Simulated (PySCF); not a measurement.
# AsH3 (arsine) at BCCD(T)/STO-3G

What is the energy change on altering one bond length of AsH3 (arsine) at BCCD(T)/STO-3G? The job is set up through a Python script.

The calculation is run with PySCF 2.14.0.

10 further runs of the same task are left out: 1 that didn't finish, 9 set aside as unsound or not needed.

**Experimental background.**

The values below, all compiled in reference works, refer to gaseous AsH₃ unless AsD₃ is named. The equilibrium As–H distance from microwave and infrared spectroscopy is 1.511 Å, with an equilibrium H–As–H angle of 92.1° [7]; this geometry is the direct counterpart of an optimised structure. Other compiled distances are 152 pm [6] and 1.5192 ± 0.002 Å, the latter being the lower end of a reported range [5]. Other values for the angle are 91.8° [8] and 91.6° [9]. A rotational constant of 3.723 cm⁻¹ is also listed [15], but it is an old value and lies below the usual B₀, near 3.75 cm⁻¹. The dipole moment is given as 0.22 D [13], which agrees with the usual value, and as 0.20 D [14], which is slightly low. The ⁷⁵As quadrupole coupling constant e²Qq is −160.1 ± 0.4 MHz in AsH₃ and −165.9 ± 0.4 MHz in AsD₃ [13]. Both are old values, and later work on AsH₃ gives a magnitude larger by roughly 2 to 3 MHz, well outside the quoted uncertainty.

The fundamentals of AsH₃ are listed as ν₁ = 2116, ν₂ = 905, ν₃ = 2123 and ν₄ = 1003 cm⁻¹ [13]. A second set, from infrared and Raman spectra of the gas, has ν₁ = 2122, ν₂ = 906 and ν₄ = 1005 cm⁻¹ [12]. For ν₁ the lower value is the closer to modern work, while both values of ν₄ are a few cm⁻¹ too high. For AsD₃ the fundamentals are ν₁ = 1523, ν₂ = 660, ν₃ = 1529 and ν₄ = 714 cm⁻¹ [13]. Anharmonicity matters most for the stretches: harmonic frequencies should lie above the observed ones by roughly 90 cm⁻¹ in AsH₃ and by about half as much in AsD₃. Ultraviolet photoelectron spectroscopy gives two sets of energies for ionisation from the 2a₁ orbital, which leaves the ion in its ²A₁ state. The adiabatic values are 9.89 ± 0.01 and 10.06 ± 0.03 eV, and the vertical ones 10.51 ± 0.01 and 10.58 ± 0.02 eV [11]. The adiabatic pair thus differs by 0.17 eV, far more than the stated uncertainties. For the ²E ion state the adiabatic and vertical energies are 11.9 ± 0.1 and 12.9 ± 0.1 eV [11]. The ultraviolet absorption of the neutral molecule has a maximum at 183 nm [10]. The enthalpy of formation from the elements at 298 K is 15.88 kcal/mol [1], also given as 15.9 kcal/mol [2]; at 0 K it is 17.70 kcal/mol [3]. The standard molar entropy at 298.15 K is 222.78 J/(mol K) [4]. The dissociation energy of the H₂As–H bond is listed as 319.2 kJ/mol [10], which is best read as a bond enthalpy near room temperature. A static well depth would be higher by roughly 20 kJ/mol, mainly because zero-point energy is lost when the bond breaks.

Sources

[1] a printed reference work, on standard thermochemical properties of inorganic compounds
[2] a printed reference work, on standard thermodynamic properties of elements and inorganic compounds
[3] a printed reference work, on standard thermochemical data for arsenic and barium compounds
[4] a printed reference work, on thermodynamic functions of common elements and compounds
[5] a printed reference work, on bonding and structure of organoarsenic and organoantimony compounds
[6] a printed reference work, on bonding and hybridisation in main-group hydrides
[7] a printed reference work, on gas-phase structures of small inorganic molecules
[8] a printed reference work, on bond lengths and angles of gas-phase molecules
[9] a printed reference work, on XH stretching frequencies of simple hydrides
[10] a printed reference work, on structure and properties of AH3 type molecules
[11] a printed reference work, on ultraviolet photoelectron ionization energies of small molecules
[12] a printed reference work, on spectroscopy and analysis of organoarsenic and related compounds
[13] a printed reference work, on properties of arsenic, antimony and bismuth trihydrides
[14] a printed reference work, on dipole moments and liquid properties of inorganic substances
[15] a printed reference work, on rotational constants and geometries of four-atomic molecules

The runs below aren't set against these values.

## Step 1: Starting point

AsH3 has 4 atoms, charge 0, and is taken as a singlet. SMILES: `[AsH3]`. Geometry: relaxed at PBE0-D4/def2-TZVP.

Bond lengths: As1–H2 1.522 Å, As1–H3 1.522 Å, As1–H4 1.522 Å. Angles: H2–As1–H3 92.0°, H2–As1–H4 92.0°, H3–As1–H4 92.0°.

## Step 2: The energy at BCCD(T)/STO-3G

File input.py:

```python
# [AsH3]
from pyscf import gto, cc
from pyscf.cc.bccd import bccd_kernel_

molecule = gto.M(
    atom='''
As  -0.215800   0.487600  -0.346000
H    0.349900   0.630300   1.059400
H   -1.068000  -0.705500   0.061100
H    0.933900  -0.412500  -0.774500
''',
    basis='sto-3g',
    verbose=3,
    max_memory=1860,
)

mf = molecule.RHF()
mf.conv_tol = 1e-10
mf.kernel()
if not mf.converged:
    mf = mf.newton().run(mf.mo_coeff, mf.mo_occ)

mycc = cc.CCSD(mf, frozen=9).run()
mycc = bccd_kernel_(mycc, diis=True)
e_t = mycc.ccsd_t()
energy = mycc.e_tot + e_t
print('E(%s) = %.9f' % ('BCCD(T)', energy))
```

Launch:

```bash
OMP_NUM_THREADS=1 python input.py
```

The program printed:

```text
converged SCF energy = -2211.00798932087
E(CCSD) = -2211.068372372597  E_corr = -0.06038305173128334
BCCD loop starts.

******** <class 'pyscf.cc.ccsd.CCSD'> ********
CC2 = 0
CCSD nocc = 9, nmo = 12
frozen orbitals 9
max_cycle = 50
direct = 0
conv_tol = 1e-07
conv_tol_normt = 1e-05
diis_space = 6
diis_start_cycle = 0
diis_start_energy_diff = 1e+09
Init E_corr(CCSD) = -0.060374054115192
cycle = 1  E_corr(CCSD) = -0.0609063518118691  dE = -0.000532297697  norm(t1,t2) = 0.0124906
cycle = 2  E_corr(CCSD) = -0.0608701900992207  dE = 3.61617126e-05  norm(t1,t2) = 0.00311333
cycle = 3  E_corr(CCSD) = -0.0608021419698921  dE = 6.80481293e-05  norm(t1,t2) = 0.00125519
cycle = 4  E_corr(CCSD) = -0.0607669042843661  dE = 3.52376855e-05  norm(t1,t2) = 0.00027843
cycle = 5  E_corr(CCSD) = -0.0607646342095941  dE = 2.27007477e-06  norm(t1,t2) = 2.62456e-05
cycle = 6  E_corr(CCSD) = -0.0607645812116051  dE = 5.2997989e-08  norm(t1,t2) = 3.22508e-06
CCSD converged
E(CCSD) = -2211.06837615402  E_corr = -0.06076458121160505
BCC iter:    0  E:   -2211.068376154020  dE:   -3.781e-06  |t1|:    5.596e-04

******** <class 'pyscf.cc.ccsd.CCSD'> ********
CC2 = 0
CCSD nocc = 9, nmo = 12
frozen orbitals 9
max_cycle = 50
direct = 0
conv_tol = 1e-07
conv_tol_normt = 1e-05
diis_space = 6
diis_start_cycle = 0
diis_start_energy_diff = 1e+09
Init E_corr(CCSD) = -0.0607616396638302
cycle = 1  E_corr(CCSD) = -0.0607581431050508  dE = 3.49655878e-06  norm(t1,t2) = 0.000529437
cycle = 2  E_corr(CCSD) = -0.0607574572989908  dE = 6.8580606e-07  norm(t1,t2) = 8.81994e-05
cycle = 3  E_corr(CCSD) = -0.060758166093748  dE = -7.08794757e-07  norm(t1,t2) = 2.1805e-05
cycle = 4  E_corr(CCSD) = -0.0607586436310135  dE = -4.77537266e-07  norm(t1,t2) = 3.44976e-06
cycle = 5  E_corr(CCSD) = -0.0607587037956969  dE = -6.01646834e-08  norm(t1,t2) = 5.032e-07
CCSD converged
E(CCSD) = -2211.068376533955  E_corr = -0.06075870379569692
BCC iter:    1  E:   -2211.068376533955  dE:   -3.799e-07  |t1|:    7.565e-05

******** <class 'pyscf.cc.ccsd.CCSD'> ********
CC2 = 0
CCSD nocc = 9, nmo = 12
frozen orbitals 9
max_cycle = 50
direct = 0
conv_tol = 1e-07
conv_tol_normt = 1e-05
diis_space = 6
diis_start_cycle = 0
diis_start_energy_diff = 1e+09
Init E_corr(CCSD) = -0.0607590920352851
cycle = 1  E_corr(CCSD) = -0.0607597118959026  dE = -6.19860617e-07  norm(t1,t2) = 6.28017e-05
cycle = 2  E_corr(CCSD) = -0.0607597672353706  dE = -5.5339468e-08  norm(t1,t2) = 1.08723e-05
cycle = 3  E_corr(CCSD) = -0.0607596671298654  dE = 1.00105505e-07  norm(t1,t2) = 2.53272e-06
cycle = 4  E_corr(CCSD) = -0.0607596054791149  dE = 6.16507505e-08  norm(t1,t2) = 3.53254e-07
CCSD converged
E(CCSD) = -2211.068376523065  E_corr = -0.06075960547911487
BCC iter:    2  E:   -2211.068376523065  dE:    1.089e-08  |t1|:    3.480e-07
CCSD(T) correction = -0.000119950318962299
E(BCCD(T)) = -2211.068496473
```

Run time: 0.78 s. Hardware: 1 thread of Arm Neoverse V2, shared host; peak memory 0.12 GiB.

## Step 3: The distorted shape

File job.py:

```python
from pyscf import gto, cc
from pyscf.cc.bccd import bccd_kernel_

molecule = gto.Mole()
molecule.atom = '''
As    -1.494161     1.771939    -0.248953
H     -0.425143     2.041603     2.406869
H     -3.104586    -0.482693     0.520355
H      1.764815    -0.779512    -1.463593
'''
molecule.unit = 'bohr'
molecule.max_memory = 1860
molecule.verbose = 3
molecule.spin = 0
molecule.charge = 0
molecule.basis = 'sto-3g'
molecule.build()

hf = molecule.RHF()
hf.conv_tol = 1e-10
hf.kernel()
if not hf.converged:
    hf = hf.newton().run(hf.mo_coeff, hf.mo_occ)

mycc = cc.CCSD(hf, frozen=9).run()
mycc = bccd_kernel_(mycc, diis=True)
e_t = mycc.ccsd_t()
etot = mycc.e_tot + e_t
print('E = %.10f Eh' % etot)
```

Launch:

```bash
OMP_NUM_THREADS=1 python job.py
```

The program printed:

```text
converged SCF energy = -2210.86107478565
E(CCSD) = -2210.97190660826  E_corr = -0.1108318226116398
BCCD loop starts.

******** <class 'pyscf.cc.ccsd.CCSD'> ********
CC2 = 0
CCSD nocc = 9, nmo = 12
frozen orbitals 9
max_cycle = 50
direct = 0
conv_tol = 1e-07
conv_tol_normt = 1e-05
diis_space = 6
diis_start_cycle = 0
diis_start_energy_diff = 1e+09
Init E_corr(CCSD) = -0.110622540143744
cycle = 1  E_corr(CCSD) = -0.113343723086459  dE = -0.00272118294  norm(t1,t2) = 0.0393415
cycle = 2  E_corr(CCSD) = -0.113091156939188  dE = 0.000252566147  norm(t1,t2) = 0.00740188
cycle = 3  E_corr(CCSD) = -0.112814805563139  dE = 0.000276351376  norm(t1,t2) = 0.00416084
cycle = 4  E_corr(CCSD) = -0.11267809573465  dE = 0.000136709828  norm(t1,t2) = 0.00168874
cycle = 5  E_corr(CCSD) = -0.11267045167259  dE = 7.64406206e-06  norm(t1,t2) = 0.000409939
cycle = 6  E_corr(CCSD) = -0.112678805570893  dE = -8.3538983e-06  norm(t1,t2) = 0.000138071
cycle = 7  E_corr(CCSD) = -0.112681919839768  dE = -3.11426888e-06  norm(t1,t2) = 3.47241e-05
cycle = 8  E_corr(CCSD) = -0.112682472314274  dE = -5.52474506e-07  norm(t1,t2) = 7.76699e-06
cycle = 9  E_corr(CCSD) = -0.112682532085236  dE = -5.97709615e-08  norm(t1,t2) = 2.06417e-06
CCSD converged
E(CCSD) = -2210.971933879268  E_corr = -0.1126825320852358
BCC iter:    0  E:   -2210.971933879268  dE:   -2.727e-05  |t1|:    6.159e-03

******** <class 'pyscf.cc.ccsd.CCSD'> ********
CC2 = 0
CCSD nocc = 9, nmo = 12
frozen orbitals 9
max_cycle = 50
direct = 0
conv_tol = 1e-07
conv_tol_normt = 1e-05
diis_space = 6
diis_start_cycle = 0
diis_start_energy_diff = 1e+09
Init E_corr(CCSD) = -0.112585190546966
cycle = 1  E_corr(CCSD) = -0.112425734698746  dE = 0.000159455848  norm(t1,t2) = 0.00809698
cycle = 2  E_corr(CCSD) = -0.112445511475703  dE = -1.9776777e-05  norm(t1,t2) = 0.000734313
cycle = 3  E_corr(CCSD) = -0.112465158466686  dE = -1.9646991e-05  norm(t1,t2) = 0.000194305
cycle = 4  E_corr(CCSD) = -0.112480625485681  dE = -1.5467019e-05  norm(t1,t2) = 6.55332e-05
cycle = 5  E_corr(CCSD) = -0.112483607271811  dE = -2.98178613e-06  norm(t1,t2) = 1.12312e-05
cycle = 6  E_corr(CCSD) = -0.112483874601344  dE = -2.67329533e-07  norm(t1,t2) = 2.74701e-06
cycle = 7  E_corr(CCSD) = -0.112483949570865  dE = -7.49695212e-08  norm(t1,t2) = 1.23538e-06
CCSD converged
E(CCSD) = -2210.971937843088  E_corr = -0.112483949570865
BCC iter:    1  E:   -2210.971937843088  dE:   -3.964e-06  |t1|:    1.834e-03

******** <class 'pyscf.cc.ccsd.CCSD'> ********
CC2 = 0
CCSD nocc = 9, nmo = 12
frozen orbitals 9
max_cycle = 50
direct = 0
conv_tol = 1e-07
conv_tol_normt = 1e-05
diis_space = 6
diis_start_cycle = 0
diis_start_energy_diff = 1e+09
Init E_corr(CCSD) = -0.112495488712441
cycle = 1  E_corr(CCSD) = -0.112538890750096  dE = -4.34020377e-05  norm(t1,t2) = 0.00187471
cycle = 2  E_corr(CCSD) = -0.112534274267988  dE = 4.61648211e-06  norm(t1,t2) = 0.000167132
cycle = 3  E_corr(CCSD) = -0.1125298743565  dE = 4.39991149e-06  norm(t1,t2) = 4.61419e-05
cycle = 4  E_corr(CCSD) = -0.112526211812521  dE = 3.66254398e-06  norm(t1,t2) = 1.6518e-05
cycle = 5  E_corr(CCSD) = -0.11252550602887  dE = 7.05783652e-07  norm(t1,t2) = 4.39094e-06
cycle = 6  E_corr(CCSD) = -0.112525471075081  dE = 3.49537883e-08  norm(t1,t2) = 2.18323e-06
CCSD converged
E(CCSD) = -2210.971936904593  E_corr = -0.1125254710750813
BCC iter:    2  E:   -2210.971936904593  dE:    9.385e-07  |t1|:    1.394e-05

******** <class 'pyscf.cc.ccsd.CCSD'> ********
CC2 = 0
CCSD nocc = 9, nmo = 12
frozen orbitals 9
max_cycle = 50
direct = 0
conv_tol = 1e-07
conv_tol_normt = 1e-05
diis_space = 6
diis_start_cycle = 0
diis_start_energy_diff = 1e+09
Init E_corr(CCSD) = -0.11252556217559
cycle = 1  E_corr(CCSD) = -0.112525620464479  dE = -5.82888882e-08  norm(t1,t2) = 1.33863e-05
cycle = 2  E_corr(CCSD) = -0.112525628297874  dE = -7.83339522e-09  norm(t1,t2) = 2.05007e-06
CCSD converged
E(CCSD) = -2210.971936954652  E_corr = -0.1125256282978739
BCC iter:    3  E:   -2210.971936954652  dE:   -5.006e-08  |t1|:    1.533e-06
CCSD(T) correction = -0.000198830865054404
E = -2210.9721357855 Eh
```

It took 0.96 s on 1 thread of Arm Neoverse V2, shared host; peak memory 0.12 GiB.

## Step 4: Summary of results

At BCCD(T)/STO-3G, 9 core orbitals frozen:

```
                                                          quantity           value
                                         first shape: total energy  -2211.06850 Eh
          first shape: correlation energy (9 core orbitals frozen)       -60.5 mEh
                                       first shape: (T) correction       -0.12 mEh
                                     distorted shape: total energy  -2210.97214 Eh
      distorted shape: correlation energy (9 core orbitals frozen)      -111.1 mEh
                                   distorted shape: (T) correction       -0.20 mEh
energy change with the As1–H4 bond stretched from 1.522 to 2.283 Å        2.622 eV
```

**Reading.** With the As1–H4 bond stretched from 1.522 to 2.283 Å the energy rises by 2.62 eV (60 kcal/mol). The first shape isn't relaxed at this level, so the change isn't measured from a minimum. A restricted reference can't describe the breaking bond well at this length. The minimal basis adds a large error of its own. The triples (first shape) make up 0.2 % of the correlation energy. The triples (distorted shape) make up 0.2 % of the correlation energy.
